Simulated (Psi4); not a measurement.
# B3LYP/def2-TZVPP run of GeF2 (SMILES [F][Ge][F])

What is the energy change on altering one bond length of GeF2 at B3LYP/def2-TZVPP? 

The calculation is run with Psi4 1.11.

2 further runs of the same task are left out: 2 set aside as unsound or not needed.

**Experimental background.**

Gas-phase and matrix data for the germanium difluoride molecule, GeF₂

All values here are compiled in reference works and describe the single GeF₂ molecule, not the solid difluoride. The structure is the best established part. Microwave spectroscopy of the gas gives an equilibrium Ge–F bond length of 1.7321 Å [3] and an equilibrium F–Ge–F angle of 97.17° [3] or 97.15° [4]. Being equilibrium parameters, they can be set directly beside a computed energy minimum. The electric dipole moment of the gas-phase molecule is 2.61 D [2].

The electronic origin T₀₀ of the lowest-lying ³B₁ state, measured from the ¹A₁ ground state by electronic spectroscopy of the gas, is 30582.7 cm⁻¹ [5]. It connects the vibrational ground levels of the two states and is neither a vertical excitation energy nor a difference between potential minima.

For the molecule held in a matrix, two sets of stretching wavenumbers are compiled. One places the symmetric stretch ν₁ at 692 cm⁻¹ and the antisymmetric stretch ν₃ at 663 cm⁻¹ [6]; the other has 685 and 655 cm⁻¹ [7]. The sets differ by 7 to 8 cm⁻¹, but in both the symmetric stretch is the higher of the two. The bend ν₂ is given as 263 cm⁻¹ [7], a value that may come from gas-phase work rather than from a matrix. Anharmonicity lowers the observed stretching fundamentals by roughly 1% relative to computed harmonic wavenumbers.

The enthalpy of formation of the gas from the elements at 298 K is −574 ± 20 kJ/mol [1]. An uncertainty of that size, about 0.2 eV per molecule, allows only a coarse check on computed energies.

Sources

[1] a printed reference work, on enthalpies of formation of free radicals
[2] a printed reference work, on electric dipole moments of small molecules
[3] a printed reference work, on gas-phase molecular structures, bond lengths and angles
[4] a printed reference work, on gas-phase structures of small inorganic molecules
[5] a printed reference work, on spectroscopy of triatomic heavy carbene analogs
[6] a printed reference work, on vibrational frequencies of triatomic metal halide molecules
[7] a printed reference work, on vibrational frequencies of triatomic metal halides

The runs below aren't set against these values.

### Step 1. The molecule

The species is GeF2 (3 atoms), meant as a singlet with charge 0. SMILES: `[F][Ge][F]`. The shape is that of a PBE0-D4/def2-TZVP optimisation.

Bond lengths: F1–Ge2 1.745 Å, Ge2–F3 1.745 Å. Angles: F1–Ge2–F3 97.2°.

### Step 2. Energy and gradient at B3LYP/def2-TZVPP

f2ge.xyz reads:

```xyz
3
F2Ge
F     -0.675900    -1.101800    -0.497500
Ge     0.637500    -0.295200     0.320200
F      0.027600     1.332100     0.164100
```

run_ase.py reads:

```python
import numpy as np
from ase.calculators.psi4 import Psi4
from ase.io import read

mol = read('f2ge.xyz')
calc = Psi4(atoms=mol, method='b3lyp', basis='def2-TZVPP', memory='1600MB', num_threads=1, charge=0, multiplicity=1, label='psi4-calc')
calc.psi4.set_options({'puream': True, 'e_convergence': 1e-09, 'd_convergence': 1e-08, 'scf_type': 'pk', 'dft_radial_points': 99, 'dft_spherical_points': 590})
mol.calc = calc

forces = mol.get_forces()
print(f'energy: {mol.get_potential_energy():.6f} eV')
print('forces / eV A^-1')
print(np.round(forces, 5))
```

Started as:

```console
$ python run_ase.py
```

psi4-calc.dat:

```text
[...]
  Running in c1 symmetry.
[...]
  Nuclear repulsion =  191.062717603408345
[...]
  Multiplicity = 1
[...]
  Nalpha       = 25
  Nbeta        = 25
[...]
    Number of basis functions: 110
[...]
   @RKS iter   1: -2275.63829100546400   -2.42577e+00   2.66755e-02 ADIIS/DIIS
[...]
   @RKS iter  11: -2276.91103422050173   -1.54614e-11   5.60148e-09 DIIS
[...]
    Orbital Energies [Eh]
    ---------------------
    Doubly Occupied:
       1A   -398.799072     2A    -49.836138     3A    -44.358881
       4A    -44.356630     5A    -44.355802     6A    -24.662999
       7A    -24.662983     8A     -6.272447     9A     -4.447975
      10A     -4.442335    11A     -4.439051    12A     -1.279920
      13A     -1.276425    14A     -1.268023    15A     -1.265186
      16A     -1.260613    17A     -1.163538    18A     -1.135233
      19A     -0.557338    20A     -0.461623    21A     -0.435763
      22A     -0.435053    23A     -0.410860    24A     -0.398391
      25A     -0.322861
[...]
  @RKS Final Energy: -2276.91103422050173
   => Energetics <=
    Nuclear Repulsion Energy =            191.0627176034083448
    One-Electron Energy =               -3554.4895810214957237
    Two-Electron Energy =                1167.0876706889553134
    DFT Exchange-Correlation Energy =     -80.5718414913695682
    Empirical Dispersion Energy =           0.0000000000000000
    VV10 Nonlocal Energy =                  0.0000000000000000
    Total Energy =                      -2276.9110342205017332
[...]
 Multipole Moments:
 ------------------------------------------------------------------------------------
     Multipole            Electronic (a.u.)      Nuclear  (a.u.)        Total (a.u.)
 ------------------------------------------------------------------------------------
 L = 1.  Multiply by 2.5417464519 to convert [e a0] to [Debye]
 Dipole X            :          2.6979007           -1.8621582            0.8357425
 Dipole Y            :         -1.1513225            0.7946099           -0.3567126
 Dipole Z            :          1.3659838           -0.9428429            0.4231409
 Magnitude           :                                                    1.0023760
[...]
  -Total Gradient:
     Atom            X                  Y                   Z
    ------   -----------------  -----------------  -----------------
       1        0.005186426234     0.003554778702     0.003270267719
       2       -0.007476393829     0.003169321163    -0.003787769111
       3        0.002208696262    -0.006689301409     0.000476365556
[...]
```

On the terminal:

```text
energy: -61957.905095 eV
forces / eV A^-1
[[-0.2667  -0.18279 -0.16816]
 [ 0.38445 -0.16297  0.19477]
 [-0.11358  0.34398 -0.0245 ]]
```

It took 21 s on 1 thread of Intel Xeon Platinum 8488C (Sapphire Rapids), shared host; peak memory 0.58 GiB.

### Step 3. The distorted shape: the energy at B3LYP/def2-TZVPP

f2ge.xyz reads:

```xyz
3
F2Ge
F     -0.872912    -1.222792    -0.620157
Ge     0.637500    -0.295200     0.320200
F      0.027600     1.332100     0.164100
```

job.py reads:

```python
import psi4

psi4.set_memory('1600 MB')
psi4.set_num_threads(1)
psi4.set_output_file('psi4.out', False)

with open('f2ge.xyz') as f:
    atoms = ''.join(f.readlines()[2:])
m = psi4.geometry('0 1\n' + atoms + 'symmetry c1')

psi4.set_options({
    'basis': 'def2-TZVPP',
    'puream': True,
    'e_convergence': 1e-09,
    'd_convergence': 1e-08,
    'scf_type': 'pk',
    'dft_radial_points': 99,
    'dft_spherical_points': 590,
})

energy_value, wavefunction = psi4.energy("b3lyp", molecule=m, return_wfn=True)
print('E =', round(energy_value, 9))
```

Started as:

```console
$ python job.py
```

psi4.out:

```text
[...]
  Running in c1 symmetry.
[...]
  Nuclear repulsion =  178.498649610098312
[...]
  Multiplicity = 1
[...]
  Nalpha       = 25
  Nbeta        = 25
[...]
    Number of basis functions: 110
[...]
   @RKS iter   1: -2275.64270276288516   -2.64925e+00   2.65013e-02 ADIIS/DIIS
[...]
   @RKS iter  11: -2276.89333229811700   -1.40972e-11   6.57568e-09 DIIS
[...]
    Orbital Energies [Eh]
    ---------------------
    Doubly Occupied:
       1A   -398.824715     2A    -49.860915     3A    -44.383495
       4A    -44.381837     5A    -44.380686     6A    -24.681226
       7A    -24.620331     8A     -6.294645     9A     -4.469668
      10A     -4.464240    11A     -4.461420    12A     -1.298431
      13A     -1.289235    14A     -1.289148    15A     -1.286896
      16A     -1.282336    17A     -1.166143    18A     -1.089642
      19A     -0.556177    20A     -0.443015    21A     -0.439484
      22A     -0.426056    23A     -0.364281    24A     -0.360592
      25A     -0.334094
[...]
  @RKS Final Energy: -2276.89333229811700
   => Energetics <=
    Nuclear Repulsion Energy =            178.4986496100983118
    One-Electron Energy =               -3529.0746421486928739
    Two-Electron Energy =                1154.2002066424377063
    DFT Exchange-Correlation Energy =     -80.5175464019600184
    Empirical Dispersion Energy =           0.0000000000000000
    VV10 Nonlocal Energy =                  0.0000000000000000
    Total Energy =                      -2276.8933322981170022
[...]
 Multipole Moments:
 ------------------------------------------------------------------------------------
     Multipole            Electronic (a.u.)      Nuclear  (a.u.)        Total (a.u.)
 ------------------------------------------------------------------------------------
 L = 1.  Multiply by 2.5417464519 to convert [e a0] to [Debye]
 Dipole X            :          3.7852773           -2.3102038            1.4750735
 Dipole Y            :         -0.7320791            0.6806906           -0.0513885
 Dipole Z            :          0.0000000           -0.0000000            0.0000000
 Magnitude           :                                                    1.4759684
[...]
```

The script printed:

```text
E = -2276.893332298
```

It took 11 s on 1 thread of Intel Xeon Platinum 8488C (Sapphire Rapids), shared host; peak memory 0.55 GiB.

### Step 4. Results

At B3LYP/def2-TZVPP:

| quantity | value |
| --- | --- |
| first shape: total energy | -2276.91103 Eh |
| first shape: dipole moment | 2.55 D |
| first shape: HOMO energy | -8.79 eV |
| first shape: LUMO energy | -2.84 eV |
| first shape: HOMO–LUMO gap | 5.94 eV |
| first shape: largest force on an atom | 0.461 eV/Å |
| distorted shape: total energy | -2276.89333 Eh |
| distorted shape: dipole moment | 3.75 D |
| distorted shape: HOMO energy | -9.09 eV |
| distorted shape: LUMO energy | -3.38 eV |
| distorted shape: HOMO–LUMO gap | 5.71 eV |
| energy change with the F1–Ge2 bond stretched from 1.745 to 2.007 Å | 0.482 eV |

With the F1–Ge2 bond stretched from 1.745 to 2.007 Å the energy rises by 0.48 eV (11.1 kcal/mol). The first shape isn't relaxed at this level, so the change isn't measured from a minimum. The largest force (first shape) is 0.46 eV/Å: the shape isn't a stationary point for this species at this level.
